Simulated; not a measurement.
# SiC (6H silicon carbide): the structure under pressure, part 3 of 4

The task, for SiC (6H silicon carbide): follow the structure under pressure.

DFT LDA, scalar-relativistic, plane waves, PAW.

### Step 4. Relaxing cell and atoms: 40 GPa

It takes the final geometry of step 3.

The input, input.yaml:

```yaml
crystal:
  lattice:
    - [2.9839343386, 0.0, 0.0]
    - [-1.4919671693, 2.5841629405, 0.0]
    - [0.0, 0.0, 14.6364095742]
  atoms:
    - { symbol: Si, position: [0.0, 0.0, -3.7832e-06] }
    - { symbol: C, position: [0.0, 0.0, 0.1253036741] }
    - { symbol: Si, position: [0.3333333333, 0.6666666667, 0.1666622707] }
    - { symbol: C, position: [0.3333333333, 0.6666666667, 0.2916746217] }
    - { symbol: Si, position: [0.6666666667, 0.3333333333, 0.3331724164] }
    - { symbol: C, position: [0.6666666667, 0.3333333333, 0.4581908003] }
    - { symbol: Si, position: [0.0, 0.0, 0.4999962168] }
    - { symbol: C, position: [0.0, 0.0, 0.6253036741] }
    - { symbol: Si, position: [0.6666666667, 0.3333333333, 0.6666622707] }
    - { symbol: C, position: [0.6666666667, 0.3333333333, 0.7916746217] }
    - { symbol: Si, position: [0.3333333333, 0.6666666667, 0.8331724164] }
    - { symbol: C, position: [0.3333333333, 0.6666666667, 0.9581908003] }
scf:
  occupations: { method: fixed }
output:
  forces: true
  stress: true
  eigenvalues: true
hamiltonian:
  xc: lda
kpoints:
  mp_grid: { grid: [8, 8, 2] }
basis:
  ecutwfc: 600
relax:
  f_tol: 0.002
  max_steps: 60
  cell: { stress_tol: 0.05, p_target: 40.0 }
```

Launch:

```sh
> dft run input.yaml --threads 4 --pin off --max-ram 9216MiB --backend cpu --events-out ev --progress --plain --runs-dir out
```

Output:

```text
Warning: RAYON_NUM_THREADS=4 ignored (pool sized by the plan → 4); use --threads N
Engine: dft, x86_64-unknown-linux-gnu
Pseudopotentials: kind: paw
Pseudopotential: Si, paw, valence charge 4, recommended cutoff 420 eV (normal), Si.paw
Pseudopotential: C, paw, valence charge 4, recommended cutoff 420 eV (normal), C.paw
Functional definition: SPW92
  exchange = slater_x
  correlation = pw_c
Crystal: 12 atoms, lattice volume = 112.861 Å³
Basis set: ecut = 600 eV, 3701 PW (Γ)
Bands: 36, of which v1, the nominal top of the filled ones, is band 24 counted from 1 (23 counted from 0)
Symmetry: 12 space group operations
Space group: P63mc (ITA 186), of the structure as read, at distance tolerance 4.8e-5 Å
k-points: 20 of 128
Non-local potential: Si, projectors of the file, l = 0: 2, l = 1: 2, l = 2: 2
Non-local potential: C, projectors of the file, l = 0: 2, l = 1: 2, l = 2: 1
PAW form: soft (Blöchl's): semilocal exchange-correlation on the pseudo side does not see the compensation charge
PAW frozen core: Si, regenerated for the run's functional, and the local potential with it (the file was generated under x = pbe(κ = 0.804, μ = 0.2195149727645171), c = pbe(β = 0.06672455060314922))
PAW frozen core: C, regenerated for the run's functional, and the local potential with it (the file was generated under x = pbe(κ = 0.804, μ = 0.2195149727645171), c = pbe(β = 0.06672455060314922))
PAW one-centre angular grid: Si, 110 points (default); XC on 64 Gauss nodes
PAW one-centre angular grid: C, 110 points (default); XC on 64 Gauss nodes
Initial density: superposition of atomic densities (neutral atoms: chi_scale 0, normalization atom), corrected by the library's trained network
Initial wavefunctions: pseudopotential atomic-orbital guess
Functional: x = slater, c = lda
SCF iter   1: F=—  HF=-5112.743513 eV  |F-HF|=—  |Δ(HF+E_count)|=         —  Δρ=7.56e-3  dr2=5.37e-2  ethr=1.77e-3  ⟨swp⟩=5.0  Hψ=2971  notcnv=0  defer=196
preconditioner: auto → none  [insulator: Δε(μ)=1.905 eV  Ē_g=12.538 eV  n_scr=10 (ndim 8)  ℏωp=24.2 eV  f_vac=0.000  ε∞_Penn≈4.7]
SCF iter   2: F=—  HF=-5112.727503 eV  |F-HF|=—  |Δ(HF+E_count)|=   1.60e-2  Δρ=3.36e-3  dr2=5.49e-3  ethr=1.12e-4  ⟨swp⟩=2.4  Hψ=1324  notcnv=0  defer=200
SCF iter   3: F=—  HF=-5112.726364 eV  |F-HF|=—  |Δ(HF+E_count)|=   1.14e-3  Δρ=1.41e-3  dr2=1.70e-3  ethr=1.14e-5  ⟨swp⟩=2.8  Hψ=1000  notcnv=0  defer=200
SCF iter   4: F=—  HF=-5112.726255 eV  |F-HF|=—  |Δ(HF+E_count)|=   1.09e-4  Δρ=5.89e-4  dr2=1.33e-3  ethr=3.55e-6  ⟨swp⟩=2.7  Hψ=1019  notcnv=0  defer=200
SCF iter   5: F=—  HF=-5112.725948 eV  |F-HF|=—  |Δ(HF+E_count)|=   3.06e-4  Δρ=6.54e-5  dr2=3.50e-6  ethr=2.77e-6  ⟨swp⟩=2.2  Hψ=908  notcnv=0  defer=200
SCF iter   6: F=—  HF=-5112.725960 eV  |F-HF|=—  |Δ(HF+E_count)|=   1.20e-5  Δρ=1.81e-5  dr2=9.43e-7  ethr=7.30e-9  ⟨swp⟩=2.2  Hψ=1161  notcnv=0  defer=156
SCF iter   7: F=—  HF=-5112.725960 eV  |F-HF|=—  |Δ(HF+E_count)|=   1.86e-7  Δρ=9.92e-6  dr2=1.31e-7  ethr=1.96e-9  ⟨swp⟩=2.0  Hψ=893  notcnv=0  defer=156
SCF iter   8: F=-5112.725960 eV  HF=-5112.725960 eV  |F-HF|=2.16e-10  |Δ(HF+E_count)|=   2.50e-8  Δρ=4.47e-6  dr2=9.47e-9  ethr=2.08e-10  ⟨swp⟩=14.0  Hψ=4259  notcnv=0
SCF 1 converged in 8 iterations: F = -5112.725960 eV  dr2 = 9.47e-9
relax step   1: F+E_penalty+E_count = -5112.72596025 eV  Δ(F+E_penalty+E_count) = +0.000e0 eV  max|allowed force component| = 1.048e-3 eV/Å  Δτ_max = 0.0000 Å  P = +19.966 GPa  Ω = 112.861 Å³  (8 SCF iters, dr2 threshold 1.00e-7 eV, accepted)
Crystal: 12 atoms, lattice volume = 108.675 Å³
Basis set: ecut = 600 eV, 3591 PW (Γ)
Initial density: handed on by an earlier stage of this run
Initial wavefunctions: those handed on with the density
iter 1 solved again at ethr=3.24e-4 eV; its pass at ethr=3.10e-3 eV (dr2=1.55e-1 eV) is discarded
SCF iter   1: F=—  HF=-5112.103126 eV  |F-HF|=—  |Δ(HF+E_count)|=         —  Δρ=1.12e-2  dr2=1.56e-1  ethr=3.24e-4  ⟨swp⟩=1.0  Hψ=2644  notcnv=0  defer=173
preconditioner: auto → none  [insulator: Δε(μ)=2.077 eV  Ē_g=12.886 eV  n_scr=10 (ndim 8)  ℏωp=24.7 eV  f_vac=0.000  ε∞_Penn≈4.7]
SCF iter   2: F=—  HF=-5112.051046 eV  |F-HF|=—  |Δ(HF+E_count)|=   5.21e-2  Δρ=2.40e-3  dr2=4.68e-3  ethr=3.24e-4  ⟨swp⟩=2.0  Hψ=1093  notcnv=0  defer=200
SCF iter   3: F=—  HF=-5112.049226 eV  |F-HF|=—  |Δ(HF+E_count)|=   1.82e-3  Δρ=6.98e-4  dr2=4.24e-4  ethr=9.75e-6  ⟨swp⟩=2.0  Hψ=1089  notcnv=0  defer=200
SCF iter   4: F=—  HF=-5112.049050 eV  |F-HF|=—  |Δ(HF+E_count)|=   1.76e-4  Δρ=1.58e-4  dr2=9.88e-5  ethr=8.84e-7  ⟨swp⟩=2.5  Hψ=1000  notcnv=0  defer=176
SCF iter   5: F=—  HF=-5112.049027 eV  |F-HF|=—  |Δ(HF+E_count)|=   2.25e-5  Δρ=6.52e-5  dr2=4.09e-6  ethr=2.06e-7  ⟨swp⟩=2.0  Hψ=880  notcnv=0  defer=171
SCF iter   6: F=-5112.049027 eV  HF=-5112.049027 eV  |F-HF|=1.19e-8  |Δ(HF+E_count)|=   6.24e-7  Δρ=8.81e-6  dr2=3.50e-8  ethr=2.50e-9  ⟨swp⟩=13.9  Hψ=4829  notcnv=0
SCF 2 converged in 6 iterations: F = -5112.049027 eV  dr2 = 3.50e-8
relax step   2: F+E_penalty+E_count = -5112.04902684 eV  Δ(F+E_penalty+E_count) = +6.769e-1 eV  max|allowed force component| = 9.600e-3 eV/Å  Δτ_max = 0.0001 Å  P = +32.238 GPa  Ω = 108.675 Å³  energy of the carried Pulay correction = +5.676e-4 eV  (6 SCF iters, dr2 threshold 1.20e-6 eV, accepted)
Crystal: 12 atoms, lattice volume = 106.184 Å³
Basis set: ecut = 600 eV, 3555 PW (Γ)
iter 1 solved again at ethr=1.26e-4 eV; its pass at ethr=3.10e-3 eV (dr2=6.06e-2 eV) is discarded
SCF iter   1: F=—  HF=-5111.505740 eV  |F-HF|=—  |Δ(HF+E_count)|=         —  Δρ=7.13e-3  dr2=6.12e-2  ethr=1.26e-4  ⟨swp⟩=1.0  Hψ=2640  notcnv=0  defer=194
preconditioner: auto → none  [insulator: Δε(μ)=2.024 eV  Ē_g=13.033 eV  n_scr=10 (ndim 8)  ℏωp=25.0 eV  f_vac=0.000  ε∞_Penn≈4.7]
SCF iter   2: F=—  HF=-5111.485110 eV  |F-HF|=—  |Δ(HF+E_count)|=   2.06e-2  Δρ=1.46e-3  dr2=1.64e-3  ethr=1.26e-4  ⟨swp⟩=2.0  Hψ=1093  notcnv=0  defer=200
SCF iter   3: F=—  HF=-5111.484458 eV  |F-HF|=—  |Δ(HF+E_count)|=   6.52e-4  Δρ=4.36e-4  dr2=1.60e-4  ethr=3.41e-6  ⟨swp⟩=2.0  Hψ=1074  notcnv=0  defer=200
SCF iter   4: F=—  HF=-5111.484410 eV  |F-HF|=—  |Δ(HF+E_count)|=   4.79e-5  Δρ=1.38e-4  dr2=8.54e-5  ethr=3.34e-7  ⟨swp⟩=2.1  Hψ=935  notcnv=0  defer=147
SCF iter   5: F=—  HF=-5111.484390 eV  |F-HF|=—  |Δ(HF+E_count)|=   1.99e-5  Δρ=4.42e-5  dr2=1.21e-6  ethr=1.78e-7  ⟨swp⟩=2.0  Hψ=850  notcnv=0  defer=147
SCF iter   6: F=-5111.484390 eV  HF=-5111.484390 eV  |F-HF|=8.15e-9  |Δ(HF+E_count)|=   1.36e-7  Δρ=5.07e-6  dr2=2.02e-8  ethr=2.50e-9  ⟨swp⟩=13.0  Hψ=4632  notcnv=0
SCF 3 converged in 6 iterations: F = -5111.484390 eV  dr2 = 2.02e-8
relax step   3: F+E_penalty+E_count = -5111.48439033 eV  Δ(F+E_penalty+E_count) = +5.646e-1 eV  max|allowed force component| = 4.895e-3 eV/Å  Δτ_max = 0.0004 Å  P = +40.589 GPa  Ω = 106.184 Å³  energy of the carried Pulay correction = +9.230e-4 eV  (6 SCF iters, dr2 threshold 1.20e-6 eV, accepted)
Crystal: 12 atoms, lattice volume = 106.356 Å³
iter 1 solved again at ethr=6.67e-7 eV; its pass at ethr=3.10e-3 eV (dr2=3.20e-4 eV) is discarded
SCF iter   1: F=—  HF=-5111.527732 eV  |F-HF|=—  |Δ(HF+E_count)|=         —  Δρ=5.03e-4  dr2=3.06e-4  ethr=6.67e-7  ⟨swp⟩=1.1  Hψ=2241  notcnv=0  defer=143
preconditioner: auto → none  [insulator: Δε(μ)=1.939 eV  Ē_g=12.974 eV  n_scr=10 (ndim 8)  ℏωp=24.9 eV  f_vac=0.000  ε∞_Penn≈4.7]
SCF iter   2: F=—  HF=-5111.527626 eV  |F-HF|=—  |Δ(HF+E_count)|=   1.05e-4  Δρ=9.96e-5  dr2=7.54e-6  ethr=6.37e-7  ⟨swp⟩=2.0  Hψ=1057  notcnv=0  defer=144
SCF iter   3: F=-5111.527623 eV  HF=-5111.527623 eV  |F-HF|=5.41e-7  |Δ(HF+E_count)|=   3.00e-6  Δρ=3.07e-5  dr2=8.03e-7  ethr=1.97e-9  ⟨swp⟩=10.4  Hψ=4311  notcnv=0
SCF 4 converged in 3 iterations: F = -5111.527623 eV  dr2 = 8.03e-7
relax step   4: F+E_penalty+E_count = -5111.52762295 eV  Δ(F+E_penalty+E_count) = -4.323e-2 eV  max|allowed force component| = 2.050e-3 eV/Å  Δτ_max = 0.0001 Å  P = +39.987 GPa  Ω = 106.356 Å³  energy of the carried Pulay correction = +8.980e-4 eV  (3 SCF iters, dr2 threshold 9.46e-7 eV, accepted)
Crystal: 12 atoms, lattice volume = 106.352 Å³
iter 1 solved again at ethr=1.86e-9 eV; its pass at ethr=3.10e-3 eV (dr2=8.94e-7 eV) is discarded
SCF iter   1: F=—  HF=-5111.526700 eV  |F-HF|=—  |Δ(HF+E_count)|=         —  Δρ=3.36e-5  dr2=8.94e-7  ethr=1.86e-9  ⟨swp⟩=1.4  Hψ=2286  notcnv=0
preconditioner: auto → none  [insulator: Δε(μ)=1.945 eV  Ē_g=12.978 eV  n_scr=10 (ndim 8)  ℏωp=24.9 eV  f_vac=0.000  ε∞_Penn≈4.7]
SCF iter   2: F=—  HF=-5111.526699 eV  |F-HF|=—  |Δ(HF+E_count)|=   3.53e-7  Δρ=1.37e-5  dr2=2.57e-7  ethr=1.86e-9  ⟨swp⟩=2.0  Hψ=904  notcnv=0
SCF iter   3: F=—  HF=-5111.526699 eV  |F-HF|=—  |Δ(HF+E_count)|=   3.83e-8  Δρ=8.03e-6  dr2=2.16e-7  ethr=5.36e-10  ⟨swp⟩=2.3  Hψ=1034  notcnv=0
SCF iter   4: F=—  HF=-5111.526699 eV  |F-HF|=—  |Δ(HF+E_count)|=   5.37e-8  Δρ=1.77e-6  dr2=2.54e-9  ethr=4.50e-10  ⟨swp⟩=2.0  Hψ=859  notcnv=0
SCF iter   5: F=-5111.526699 eV  HF=-5111.526699 eV  |F-HF|=3.27e-11  |Δ(HF+E_count)|=  5.16e-10  Δρ=5.59e-7  dr2=1.98e-10  ethr=1.00e-12  ⟨swp⟩=5.8  Hψ=3756  notcnv=0
SCF 5 converged in 5 iterations: F = -5111.526699 eV  dr2 = 1.98e-10
relax step   5: F+E_penalty+E_count = -5111.52669934 eV  Δ(F+E_penalty+E_count) = +9.236e-4 eV  max|allowed force component| = 4.458e-4 eV/Å  Δτ_max = 0.0001 Å  P = +39.998 GPa  Ω = 106.352 Å³  energy of the carried Pulay correction = +8.985e-4 eV  (5 SCF iters, dr2 threshold 2.63e-10 eV, accepted)
Initial wavefunctions: pseudopotential atomic-orbital guess (no wavefunctions were taken with the density)
iter 1 solved again at ethr=6.90e-8 eV; its pass at ethr=3.10e-3 eV (dr2=3.31e-5 eV) is discarded
SCF iter   1: F=—  HF=-5111.525731 eV  |F-HF|=—  |Δ(HF+E_count)|=         —  Δρ=6.14e-5  dr2=3.00e-7  ethr=6.90e-8  ⟨swp⟩=4.0  Hψ=4884  notcnv=0  defer=200
preconditioner: auto → none  [insulator: Δε(μ)=1.945 eV  Ē_g=13.014 eV  n_scr=10 (ndim 8)  ℏωp=24.9 eV  f_vac=0.000  ε∞_Penn≈4.7]
SCF iter   2: F=—  HF=-5111.525748 eV  |F-HF|=—  |Δ(HF+E_count)|=   1.65e-5  Δρ=3.08e-5  dr2=7.61e-8  ethr=6.24e-10  ⟨swp⟩=2.1  Hψ=853  notcnv=0  defer=191
SCF iter   3: F=—  HF=-5111.525748 eV  |F-HF|=—  |Δ(HF+E_count)|=   1.80e-7  Δρ=3.22e-6  dr2=1.19e-8  ethr=1.58e-10  ⟨swp⟩=2.5  Hψ=1073  notcnv=0  defer=192
SCF iter   4: F=—  HF=-5111.525748 eV  |F-HF|=—  |Δ(HF+E_count)|=   3.71e-9  Δρ=4.21e-7  dr2=3.79e-10  ethr=2.48e-11  ⟨swp⟩=2.0  Hψ=1036  notcnv=0  defer=192
SCF iter   5: F=-5111.525748 eV  HF=-5111.525748 eV  |F-HF|=2.82e-11  |Δ(HF+E_count)|=  9.00e-11  Δρ=2.49e-7  dr2=4.53e-11  ethr=1.00e-12  ⟨swp⟩=14.5  Hψ=4563  notcnv=0
SCF 6 converged in 5 iterations: F = -5111.525748 eV  dr2 = 4.53e-11
relax step   6: F+E_penalty+E_count = -5111.52574770 eV  Δ(F+E_penalty+E_count) = +9.516e-4 eV  max|allowed force component| = 4.446e-4 eV/Å  Δτ_max = 0.0000 Å  P = +40.000 GPa  Ω = 106.352 Å³  stress off target by 3.42e-4 GPa  SCF on the basis re-selected at this cell (its energy is not comparable with the rows above)  (5 SCF iters)
basis re-selected at this cell: Δ(F+E_penalty+E_count) = +9.516e-4 eV, ΔP = +0.002 GPa vs the last step (what re-selecting the basis moved, of the pressure what is left beyond the Pulay correction that the steps carried, after the strain that the cell walked since its last selection, with what the two solves' SCF thresholds leave and, on support functions, any second-order correction that the steps lacked; it is no measure of the basis error at this ecutwfc). This SCF's stress stands 3.42e-4 GPa from its target on what of the cell is left free (relax.cell.stress_tol is 5.00e-2 GPa) and its largest allowed force component is 4.45e-4 eV/Å (relax.f_tol is 2.00e-3 eV/Å): within both
SCF converged after 5 iterations
Free energy (F): -5111.525748 eV
Harris-Foulkes:  -5111.525748 eV  (|F-HF|=2.82e-11)
Internal energy: -5111.525748 eV  (E = F + TS)
E sigma→0 (E₀):  -5111.525748 eV
Fermi energy:    11.346181 eV
--- Per-component energies (eV) ---
  E_band       = 240.968785
  E_kinetic    = 867.915372
  E_local      = -584.255448  (includes V_loc(G=0)·N_el)
  E_nonlocal   = 338.668780
  E_hartree    = 182.922451
  E_xc         = -646.134527
  E_vxc        = -678.836841  (∫ρ·V_xc dr)
  E_paw        = -3473.246118  (= ΣΔE_a)
  E_vpaw       = -68.367935  (= ΣTr[D̂ρ^β])
  E_aug_tail   = 0.000022  (compensation charges beyond the density's cutoff)
  E_ewald      = -1798.279259
  E_core_change = 0.882979  (= ΣΔE_core)
  E_smearing   = -0.000000  (= −TS)
  E_closure    = -0.000000  (closes the sum)
  Σ components = -5111.525748   (vs F -5111.525748, Δ=0.00e0)
--- Forces (eV/Å), atoms counted from 1 ---
  atom   1  Si    -0.00000000     0.00000000     0.00010452
  atom   2  C      0.00000000    -0.00000000    -0.00027407
  atom   3  Si     0.00000000    -0.00000000     0.00026879
  atom   4  C     -0.00000000     0.00000000    -0.00038918
  atom   5  Si     0.00000000    -0.00000000    -0.00015191
  atom   6  C     -0.00000000     0.00000000     0.00044510
  atom   7  Si     0.00000000    -0.00000000     0.00010452
  atom   8  C     -0.00000000     0.00000000    -0.00027407
  atom   9  Si    -0.00000000     0.00000000     0.00026879
  atom  10  C      0.00000000    -0.00000000    -0.00038918
  atom  11  Si    -0.00000000     0.00000000    -0.00015191
  atom  12  C      0.00000000    -0.00000000     0.00044510
  max |Σ_I F_I| component: 6.49e-6 eV/Å
--- Stress (GPa, compression-positive) ---
       40.000236       0.000000       0.000000
        0.000000      40.000236       0.000000
        0.000000       0.000000      39.999658
  P = ⅓ Tr σ = 40.0000 GPa (400.000 kbar)
--- Band table (eV; the first three rows and the last of 20) ---
  k-point 0: bands = ["-5.2906", "-4.7019", "-4.6575", "-2.9405", "-2.9112", "-1.0522", "1.8355", "4.6239", "4.6639", "8.8229", "8.8534", "10.1554", "10.1554", "10.3437", "10.3437", "10.4733", "10.4733", "10.9509", "10.9509", "11.0372", "11.0372", "11.3148", "11.3462", "11.3462", "17.8746", "18.0151", "18.4900", "18.9566", "19.0028", "19.0028", "19.3007", "19.3007", "19.3040", "19.4337", "19.6613", "19.6613"]
  k-point 1: bands = ["-5.1372", "-5.1372", "-3.9315", "-3.9315", "-1.7726", "-1.7726", "2.7939", "2.7939", "6.7429", "6.7429", "10.2164", "10.2164", "10.2164", "10.2164", "10.5765", "10.5765", "10.6889", "10.6889", "10.6889", "10.6889", "11.2480", "11.2480", "11.2480", "11.2480", "17.9322", "17.9322", "18.6902", "18.6902", "19.1061", "19.1061", "19.1061", "19.1061", "19.5140", "19.5140", "19.7525", "19.7525"]
  k-point 2: bands = ["-4.9845", "-4.4000", "-4.3545", "-2.6521", "-2.6222", "-0.7962", "2.1277", "4.8328", "4.8752", "8.5811", "8.6902", "8.7209", "9.1489", "9.2204", "9.6030", "9.9088", "9.9855", "10.0006", "10.0847", "10.4645", "10.7268", "10.7788", "11.1437", "11.2436", "17.1913", "17.6308", "17.7325", "18.4076", "18.8587", "19.1738", "19.4139", "19.7568", "19.7577", "19.7799", "19.8800", "20.0038"]
  k-point 19: bands = ["-0.3996", "-0.3996", "0.0078", "0.0078", "0.4681", "0.4681", "2.9452", "2.9452", "3.7179", "3.7179", "4.1266", "4.1266", "5.1327", "5.1327", "5.5980", "5.5980", "6.6734", "6.6734", "7.7157", "7.7157", "8.4279", "8.4279", "9.2106", "9.2106", "14.9940", "14.9940", "15.8161", "15.8161", "17.6703", "17.6703", "18.9575", "18.9575", "20.3736", "20.3736", "21.2518", "21.2518"]
--- Relaxed structure (5 steps of the walk, 5 accepted, 1 SCFs on fresh bases) ---
  F+E_penalty+E_count = -5111.52574770 eV   max|allowed force component| = 4.446e-4 eV/Å   (the final SCF, on the basis selected at the relaxed cell)
  cell:  # Å, volume = 106.3522 Å³
    - [2.925735882415679, 1.0768877680672646e-18, 2.1705798746996045e-18]
    - [-1.4628679412078396, 2.5337615989356594, -1.085289937349802e-18]
    - [1.0646848239372319e-17, 5.050920753335777e-33, 14.346487428632514]
  atoms:
    - { symbol: Si, position: [-2.154089987250233e-21, -5.94974749699812e-32, 1.995017879989141e-5] }
    - { symbol: C, position: [-3.6103396085994917e-22, -3.907633158755605e-32, 0.12530765190770676] }
    - { symbol: Si, position: [0.33333333333333337, 0.6666666666666667, 0.16662992392625955] }
    - { symbol: C, position: [0.33333333333333337, 0.6666666666666667, 0.2916745642782815] }
    - { symbol: Si, position: [0.6666666666666667, 0.33333333333333337, 0.3331589131667981] }
    - { symbol: C, position: [0.6666666666666667, 0.33333333333333337, 0.4582089965421545] }
    - { symbol: Si, position: [-2.1540899871661254e-21, 6.589620979644656e-32, 0.5000199501787999] }
    - { symbol: C, position: [-3.610339608092009e-22, 3.8780799523958494e-32, 0.6253076519077069] }
    - { symbol: Si, position: [0.6666666666666667, 0.33333333333333337, 0.6666299239262595] }
    - { symbol: C, position: [0.6666666666666667, 0.33333333333333337, 0.7916745642782816] }
    - { symbol: Si, position: [0.33333333333333337, 0.6666666666666667, 0.833158913166798] }
    - { symbol: C, position: [0.33333333333333337, 0.6666666666666667, 0.9582089965421545] }
```

Wall time 13 s (4 threads of Intel Xeon Platinum 8375C at 2.90GHz (Ice Lake), shared host); peak memory 0.59 GiB.

Step by step:

```
step  energy from step 1 (eV/cell)  largest force component (eV/Å)  pressure (GPa)  volume (Å³)
   1                        0.0000                          0.0010           19.97       112.86
   2                        0.6769                          0.0096           32.24       108.67
   3                        1.2416                          0.0049           40.59       106.18
   4                        1.1983                          0.0021           39.99       106.36
   5                        1.1993                          0.0004           40.00       106.35
   6                        1.2002                          0.0004           40.00       106.35
```

Step 1 is the start. Step 6 repeats the geometry before it on a plane-wave basis chosen anew for that cell, so its energy need not be comparable with the rows above.

«Before» is this run's own start.

|  | before | after | change |
| --- | --- | --- | --- |
| a (Å) | 2.984 | 2.926 | -2.0 % |
| b (Å) | 2.984 | 2.926 | -2.0 % |
| c (Å) | 14.636 | 14.346 | -2.0 % |
| volume (Å³/atom) | 9.41 | 8.86 | -5.8 % |
| shortest distance (Å) | 1.826 | 1.790 | -2.0 % |
| space group (0.01 Å) | P6_3mc | P6_3mc | same |

Forces and stress were held to the start's 12 operations: a distortion of lower symmetry was not tested.

(Part 3 of 4 ends here.)
